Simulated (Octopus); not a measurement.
# NClO (nitrosyl chloride), step by step, part 2 of 3

Octopus 16.4. The steps go on from the part before.

**3. A calculation of the kind “unoccupied” at PZ81 LDA (scalar, in the pseudopotentials, pseudodojo_pbe potentials, box margin 4 angstrom, extra states 10, grid spacing 0.180026 angstrom, mix field default) (run 2)**

File geometry.xyz:

```xyz
3

O      1.000080    -0.338337     0.513880
N      0.052050    -0.599557    -0.035840
Cl    -1.052130     0.937893    -0.478040
```

Started as:

```bash
$ OMP_NUM_THREADS=1 octopus > unocc.log
```

What it wrote:

```text
Version                : 16.4
************************** Calculation Mode **************************
Input: [CalculationMode = unocc]
Input: [SpinComponents = unpolarized]
******************************* Space ********************************
Octopus will run in 3 dimension(s).
Octopus will treat the system as periodic in 0 dimension(s).
Input: [AllElectronType = no]
Input: [PseudopotentialSet = pseudodojo_pbe]
Reading Coordinates from geometry.xyz
****************************** Species *******************************
  Species 'O'
    type             : pseudopotential
    file format      : UPF2
    valence charge   : 6.0
    atomic number    :   8
    form on file     : kleinman-bylander
    lmax             : 2
    llocal           : -1
    projectors per l : 2
    total projectors : 6
    application form : kleinman-bylander
    orbitals         :  4
    bound orbitals   :  4
  Species 'N'
    type             : pseudopotential
    file format      : UPF2
    valence charge   : 5.0
    atomic number    :   7
    form on file     : kleinman-bylander
    lmax             : 1
    llocal           : -1
    projectors per l : 2
    total projectors : 4
    application form : kleinman-bylander
    orbitals         :  4
    bound orbitals   :  4
  Species 'Cl'
    type             : pseudopotential
    file format      : UPF2
    valence charge   : 7.0
    atomic number    :  17
    form on file     : kleinman-bylander
    lmax             : 2
    llocal           : -1
    projectors per l : 2
    total projectors : 6
    application form : kleinman-bylander
    orbitals         :  4
    bound orbitals   :  4
***************************** Symmetries *****************************
Symmetry elements : (sigma)
Symmetry group    : Cs
Input: [CurvMethod = curv_affine]
Input: [DerivativesStencil = stencil_star]
Input: [SmearingFunction = semiconducting]
Input: [SymmetrizeDensity = no]
******************************* States *******************************
Total electronic charge  =       18.000
Number of states         =       19
States block-size        =        4
************************** Parallelization ***************************
Info: Octopus will run in *serial*
******************************** Grid ********************************
Simulation Box:
  Type = minimum
  Radius  [A] =   4.000
Main mesh:
  Spacing [A] = ( 0.180, 0.180, 0.180)    volume/point [A^3] =      0.00583
  # inner mesh =      71177
  # total mesh =     104017
  Grid Cutoff [eV] =  1160.250489    Grid Cutoff [Ry] =    85.276845
Input: [StatesPack = yes]
** Warning:
**   The XCFunctional that you selected does not match the one used
**   to generate the pseudopotentials.
Input: [StatesOrthogonalization = cholesky_serial]
**************************** Theory Level ****************************
Input: [TheoryLevel = kohn_sham]
Exchange-correlation:
  Exchange
    Slater exchange (LDA)
  Correlation
    Perdew & Zunger (Modified) (LDA)
****************************** Hartree *******************************
Input: [DressedOrbitals = no]
The chosen Poisson solver is 'interpolating scaling functions'
Input: [FilterPotentials = filter_TS]
Info: Pseudopotential for O
  Radii for localized parts:
    local part     =  1.2 A
    non-local part =  1.2 A
    orbitals       =  3.8 A
Info: Pseudopotential for N
  Radii for localized parts:
    local part     =  1.2 A
    non-local part =  1.1 A
    orbitals       =  4.2 A
Info: Pseudopotential for Cl
  Radii for localized parts:
    local part     =  1.2 A
    non-local part =  1.4 A
    orbitals       =  4.2 A
Input: [RelativisticCorrection = non_relativistic]
Input: [DFTULevel = dft_u_none]
Input: [MagneticConstrain = 0]
****************** Approximate memory requirements *******************
Mesh
  global  :       0.8 MiB
  local   :       3.2 MiB
  total   :       4.0 MiB
States
  real    :      15.1 MiB (par_kpoints + par_states + par_domains)
  complex :      30.2 MiB (par_kpoints + par_states + par_domains)
Info: Generating external potential
      done.
Input: [InteractionTiming = timing_exact]
Info: Octopus initialization completed.
Info: Starting calculation mode.
      Block       1 contains       4 states:       1 -       4
      Block       2 contains       4 states:       5 -       8
      Block       3 contains       4 states:       9 -      12
      Block       4 contains       4 states:      13 -      16
      Block       5 contains       3 states:      17 -      19
**************************** Eigensolver *****************************
Input: [Eigensolver = cg]
Input: [Preconditioner = pre_filter]
Input: [PreconditionerFilterFactor = 0.5000]
Input: [SubspaceDiagonalization = standard]
Info: Unoccupied states restart information will be read from 'restart/gs'.
             Info: Reading states. 2026/12/09 at 03:33:19
************************** Reading states. ***************************
Only      9 files out of     19 could be read.
          Info: States reading done. 2026/12/09 at 03:33:19
Info: Ground-state restart information will be read from 'restart/gs'.
Info: SCF using real wavefunctions.
Input: [LCAOStart = lcao_states]
Input: [LCAOScaleFactor = 1.000]
Input: [LCAOMaximumOrbitalRadius = 10.58 A]
** Warning:
**   Cannot do LCAO for all states because there are not enough atomic orbitals.
**   Required: 19. Available: 12. 7 orbitals will be randomized.
Info: Double-precision storage for     2 extra orbitals will be allocated.
Performing LCAO for states       10 and above
Info: Performing initial LCAO calculation with     12 orbitals.
Info: Getting Hamiltonian matrix elements.
Generating random wavefunctions for states       13 and above
Orthogonalizing wavefunctions.
Info: Unoccupied states restart information will be written to 'restart/gs'.
Info: Starting calculation of unoccupied states.
***************** Unoccupied states iteration #    1 *****************
Converged eigenvectors:      9
#  State  Eigenvalue [eV]  Occupation    Error
      1      -33.269863    2.000000   ( 1.1E-08)
      2      -20.990754    2.000000   ( 4.1E-08)
      3      -17.366351    2.000000   ( 3.8E-08)
      4      -14.380897    2.000000   ( 1.6E-08)
      5      -14.273794    2.000000   ( 3.1E-08)
      6      -13.257947    2.000000   ( 1.8E-08)
      7       -8.095930    2.000000   ( 1.7E-08)
      8       -7.764470    2.000000   ( 2.3E-08)
      9       -7.426224    2.000000   ( 4.0E-08)
     10       -4.989314    0.000000   ( 3.6E-02)
     11       -3.171175    0.000000   ( 6.4E-02)
     12        2.335391    0.000000   ( 2.2E-01)
     13        9.371135    0.000000   ( 1.9E+00)
     14       66.476963    0.000000   ( 3.5E+00)
     15       68.171943    0.000000   ( 3.6E+00)
     16       71.643725    0.000000   ( 3.5E+00)
     17       72.913298    0.000000   ( 3.6E+00)
     18       73.138557    0.000000   ( 3.6E+00)
     19       75.782224    0.000000   ( 3.6E+00)
                ^
***************** Unoccupied states iteration #    2 *****************
Converged eigenvectors:      9
#  State  Eigenvalue [eV]  Occupation    Error
      1      -33.269863    2.000000   ( 1.1E-08)
      2      -20.990754    2.000000   ( 4.1E-08)
      3      -17.366351    2.000000   ( 3.8E-08)
      4      -14.380897    2.000000   ( 1.6E-08)
      5      -14.273794    2.000000   ( 3.1E-08)
      6      -13.257947    2.000000   ( 1.8E-08)
      7       -8.095930    2.000000   ( 1.7E-08)
      8       -7.764470    2.000000   ( 2.3E-08)
      9       -7.426224    2.000000   ( 4.0E-08)
     10       -5.002628    0.000000   ( 5.2E-03)
     11       -3.213554    0.000000   ( 1.0E-02)
     12        1.236390    0.000000   ( 1.8E-01)
     13        2.707621    0.000000   ( 3.0E-01)
     14        7.673019    0.000000   ( 5.8E-01)
     15        9.415589    0.000000   ( 6.1E-01)
     16       10.565078    0.000000   ( 6.5E-01)
     17       12.102611    0.000000   ( 6.9E-01)
     18       13.301219    0.000000   ( 6.9E-01)
     19       14.317132    0.000000   ( 6.7E-01)
                                     ^
[eigenvalue tables of the cycles between left out]
***************** Unoccupied states iteration #    3 *****************
Converged eigenvectors:      9
***************** Unoccupied states iteration #    4 *****************
Converged eigenvectors:      9
***************** Unoccupied states iteration #    5 *****************
Converged eigenvectors:      9
***************** Unoccupied states iteration #    6 *****************
Converged eigenvectors:      9
***************** Unoccupied states iteration #    7 *****************
Converged eigenvectors:      9
***************** Unoccupied states iteration #    8 *****************
Converged eigenvectors:      9
***************** Unoccupied states iteration #    9 *****************
Converged eigenvectors:      9
***************** Unoccupied states iteration #   10 *****************
Converged eigenvectors:     11
***************** Unoccupied states iteration #   11 *****************
Converged eigenvectors:     13
***************** Unoccupied states iteration #   12 *****************
Converged eigenvectors:     15
***************** Unoccupied states iteration #   13 *****************
Converged eigenvectors:     15
***************** Unoccupied states iteration #   14 *****************
Converged eigenvectors:     15
***************** Unoccupied states iteration #   15 *****************
Converged eigenvectors:     15
***************** Unoccupied states iteration #   16 *****************
Converged eigenvectors:     16
***************** Unoccupied states iteration #   17 *****************
Converged eigenvectors:     16
***************** Unoccupied states iteration #   18 *****************
Converged eigenvectors:     16
#  State  Eigenvalue [eV]  Occupation    Error
      1      -33.269863    2.000000   ( 1.1E-08)
      2      -20.990754    2.000000   ( 4.1E-08)
      3      -17.366351    2.000000   ( 3.8E-08)
      4      -14.380897    2.000000   ( 1.6E-08)
      5      -14.273794    2.000000   ( 3.1E-08)
      6      -13.257947    2.000000   ( 1.8E-08)
      7       -8.095930    2.000000   ( 1.7E-08)
      8       -7.764470    2.000000   ( 2.3E-08)
      9       -7.426224    2.000000   ( 4.0E-08)
     10       -5.002928    0.000000   ( 5.0E-08)
     11       -3.214598    0.000000   ( 4.8E-08)
     12        0.868048    0.000000   ( 9.1E-08)
     13        1.983499    0.000000   ( 4.4E-08)
     14        2.450398    0.000000   ( 9.4E-08)
     15        2.465048    0.000000   ( 7.6E-08)
     16        3.386516    0.000000   ( 8.8E-08)
     17        3.593056    0.000000   ( 2.1E-07)
     18        3.792759    0.000000   ( 2.3E-05)
     19        4.068046    0.000000   ( 1.7E-03)
                                                ^
***************** Unoccupied states iteration #   19 *****************
Converged eigenvectors:     17
#  State  Eigenvalue [eV]  Occupation    Error
      1      -33.269863    2.000000   ( 1.1E-08)
      2      -20.990754    2.000000   ( 4.1E-08)
      3      -17.366351    2.000000   ( 3.8E-08)
      4      -14.380897    2.000000   ( 1.6E-08)
      5      -14.273794    2.000000   ( 3.1E-08)
      6      -13.257947    2.000000   ( 1.8E-08)
      7       -8.095930    2.000000   ( 1.7E-08)
      8       -7.764470    2.000000   ( 2.3E-08)
      9       -7.426224    2.000000   ( 4.0E-08)
     10       -5.002928    0.000000   ( 5.0E-08)
     11       -3.214598    0.000000   ( 4.8E-08)
     12        0.868048    0.000000   ( 9.1E-08)
     13        1.983499    0.000000   ( 4.4E-08)
     14        2.450398    0.000000   ( 9.4E-08)
     15        2.465048    0.000000   ( 7.6E-08)
     16        3.386516    0.000000   ( 8.8E-08)
     17        3.593056    0.000000   ( 8.0E-08)
     18        3.792759    0.000000   ( 1.7E-05)
     19        4.067382    0.000000   ( 1.6E-03)
                                                ^
Octopus emitted 2 warnings.
```

Wall time 47 s (1 thread of Intel Xeon at 2.50GHz (Skylake/Cascade Lake), shared host); peak memory 0.087 GiB.

Runs 3 to 6 aren't shown in full; the table further down has their settings and results.

(Continued in part 3 of 3.)
